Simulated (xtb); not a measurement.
# NaLi (lithium sodium): GFN1-xTB

Aim: the vertical ionisation energy of NaLi (lithium sodium) at GFN1-xTB, from 2 runs. 

Program for the calculation: xtb 6.7.1.

5 further runs of the same task are left out: 5 set aside as unsound or not needed.

**What is known from experiment.**

LiNa, the free gas-phase molecule: measured properties

Q: How long is the bond?
A: A compiled Li–Na distance is 2.885 Å [7]. Another reference work gives rₑ = 2.81 Å for the X ¹Σ⁺ ground state [6], an old value that is too short beside the usual 2.89 Å. Its rotational constant, Bₑ = 0.396 cm⁻¹ [6], corresponds to the same short bond and is likewise doubtful; the usual value is near 0.376 cm⁻¹.

Q: What is the vibrational frequency?
A: The compiled spectroscopic ωₑ of the ground state is 257.0 cm⁻¹ [6]. This is already a harmonic constant, so it can be set beside a calculated harmonic frequency without an anharmonic correction.

Q: How strongly is the molecule bound?
A: Compiled energies for dissociation are 0.91 eV [2][3] and 86.6 ± 6.3 kJ/mol [4], which agree within the stated uncertainty. The 0.91 eV figure is an older one, slightly above the modern zero-kelvin value. Zero-point energy puts a zero-kelvin dissociation energy about 0.016 eV below the calculated well depth; at room temperature, to which the value in [2] refers, thermal terms of about 0.03 eV act the other way.

Q: What energy is needed to ionise it?
A: The compiled first ionisation energy is 5.05 ± 0.04 eV [1].

Q: What are its electric properties?
A: The compiled dipole moment is 0.463 D [5]. The average ground-state polarizability is 40 × 10⁻²⁴ cm³ [8], an old value better suited to a general check than to a fine test.

Sources

[1] a printed reference work, on gas-phase ionization energies and ion heats of formation
[2] a printed reference work, on covalent bonding in s-state diatomic molecules
[3] a printed reference work, on covalent bonding in simple diatomic molecules
[4] a printed reference work, on dissociation energies of small intermetallic molecules
[5] a printed reference work, on electric dipole moments of small molecules
[6] a printed reference work, on spectroscopic constants of diatomic molecules
[7] a printed reference work, on bond lengths in diatomic and molecular halides and metals
[8] a printed reference work, on average electric dipole polarizabilities of molecules

The runs below aren't set against these values.

### Step 1. The system as given

The species is NaLi (2 atoms), meant as a singlet with charge 0. SMILES: `[Li][Na]`. Geometry: the measured bond length.

Bond lengths: Li1–Na2 2.810 Å.

### Step 2. Energy and gradient at GFN1-xTB

File xcontrol:

```
$chrg 0
$spin 0
$end
```

File mol.coord:

```
$coord
      0.000000000000      0.000000000000      0.000000000000  li
      0.000000000000      0.000000000000      5.310130410198  na
$end
```

Started as:

```sh
$ xtb mol.coord --gfn 1 --json --grad -I xcontrol -P 1 | tee run.log
```

Log:

```text
* xtb version 6.7.1
[...]
          :  # basis functions                   8          :
[...]
          :  # electrons                         2          :
[...]
          :  Hamiltonian                  GFN1-xTB          :
[...]
          :  net charge                          0          :
          :  unpaired electrons                  0          :
[...]
   *** convergence criteria satisfied after 8 iterations ***
[...]
         ::                     SUMMARY                     ::
         :::::::::::::::::::::::::::::::::::::::::::::::::::::
         :: total energy              -0.632628755325 Eh    ::
         :: gradient norm              0.011509659942 Eh/a0 ::
         :: HOMO-LUMO gap              2.220178070514 eV    ::
         ::.................................................::
         :: SCC energy                -0.633648267102 Eh    ::
         :: -> electrostatic           0.002631476609 Eh    ::
         :: repulsion energy           0.001210333209 Eh    ::
         :: dispersion energy         -0.000190821432 Eh    ::
         :: halogen bond corr.         0.000000000000 Eh    ::
         :: add. restraining           0.000000000000 Eh    ::
         :: total charge               0.000000000000 e     ::
         :::::::::::::::::::::::::::::::::::::::::::::::::::::
[...]
         1        2.0000           -0.3205614              -8.7229 (HOMO)
         2                         -0.2389713              -6.5027 (LUMO)
[...]
     #   Z sym  total        # sym  WBO       # sym  WBO       # sym  WBO
 ---------------------------------------------------------------------------
     1   3 li   0.961 --     2 na   0.961
     2  11 na   0.961 --     1 li   0.961
 ---------------------------------------------------------------------------
[...]
          | TOTAL ENERGY               -0.632628755325 Eh   |
          | GRADIENT NORM               0.011509659942 Eh/α |
          | HOMO-LUMO GAP               2.220178070514 eV   |
           -------------------------------------------------
[...]
```

Standard error:

```text
normal termination of xtb
```

Run time: 0.026 s. Hardware: 1 thread of Intel Xeon Platinum 8375C at 2.90GHz (Ice Lake), shared host.

### Step 3. The doublet cation, same level

File struc.xyz:

```xyz
2
LiNa
Li     0.00000000     0.00000000     0.00000000
Na     0.00000000     0.00000000     2.81000000
```

Started as:

```sh
$ xtb struc.xyz --json -c 1 --uhf 1 --grad --gfn 1 --parallel 1 | tee run.log
```

Log:

```text
* xtb version 6.7.1
[...]
          :  # basis functions                   8          :
[...]
          :  # electrons                         1          :
[...]
          :  Hamiltonian                  GFN1-xTB          :
[...]
          :  net charge                          1          :
          :  unpaired electrons                  1          :
[...]
   *** convergence criteria satisfied after 7 iterations ***
[...]
         ::                     SUMMARY                     ::
         :::::::::::::::::::::::::::::::::::::::::::::::::::::
         :: total energy              -0.226228926462 Eh    ::
         :: gradient norm              0.000494832138 Eh/a0 ::
         :: HOMO-LUMO gap              2.329896601963 eV    ::
         ::.................................................::
         :: SCC energy                -0.227248438239 Eh    ::
         :: -> electrostatic           0.090807551241 Eh    ::
         :: repulsion energy           0.001210333209 Eh    ::
         :: dispersion energy         -0.000190821432 Eh    ::
         :: halogen bond corr.         0.000000000000 Eh    ::
         :: add. restraining           0.000000000000 Eh    ::
         :: total charge               1.000000000000 e     ::
         :::::::::::::::::::::::::::::::::::::::::::::::::::::
[...]
         1        1.0000           -0.5022444             -13.6668 (HOMO)
         2                         -0.4166223             -11.3369 (LUMO)
[...]
     #   Z sym  total        # sym  WBO       # sym  WBO       # sym  WBO
 ---------------------------------------------------------------------------
     1   3 Li   0.478 --     2 Na   0.478
     2  11 Na   0.478 --     1 Li   0.478
 ---------------------------------------------------------------------------
[...]
          | TOTAL ENERGY               -0.226228926462 Eh   |
          | GRADIENT NORM               0.000494832138 Eh/α |
          | HOMO-LUMO GAP               2.329896601963 eV   |
           -------------------------------------------------
[...]
```

Standard error:

```text
normal termination of xtb
```

Run time: 0.026 s. Hardware: 1 thread of Intel Xeon Platinum 8375C at 2.90GHz (Ice Lake), shared host.

### Step 4. Summary of results

Level: GFN1-xTB.

```
                                          quantity         value
                        singlet NaLi: total energy   -0.63263 Eh
                       singlet NaLi: dipole moment        3.27 D
                         singlet NaLi: HOMO energy      -8.72 eV
                         singlet NaLi: LUMO energy      -6.50 eV
                       singlet NaLi: HOMO–LUMO gap       2.22 eV
                   singlet NaLi: dispersion energy  -0.50 kJ/mol
            singlet NaLi: largest force on an atom    0.419 eV/Å
                      doublet cation: total energy   -0.22623 Eh
       doublet cation: HOMO energy (partly filled)     -13.67 eV
                       doublet cation: LUMO energy     -11.34 eV
                 doublet cation: dispersion energy  -0.50 kJ/mol
          doublet cation: largest force on an atom    0.018 eV/Å
vertical ionisation energy (to the doublet cation)     11.059 eV
```

**Reading.** Removing an electron at fixed nuclei costs 11.06 eV (255 kcal/mol). The largest force (singlet NaLi) is 0.42 eV/Å: the shape isn't a stationary point for this species at this level. xTB total energies overstate such differences by several eV unless an empirical shift is taken off; none is applied here.
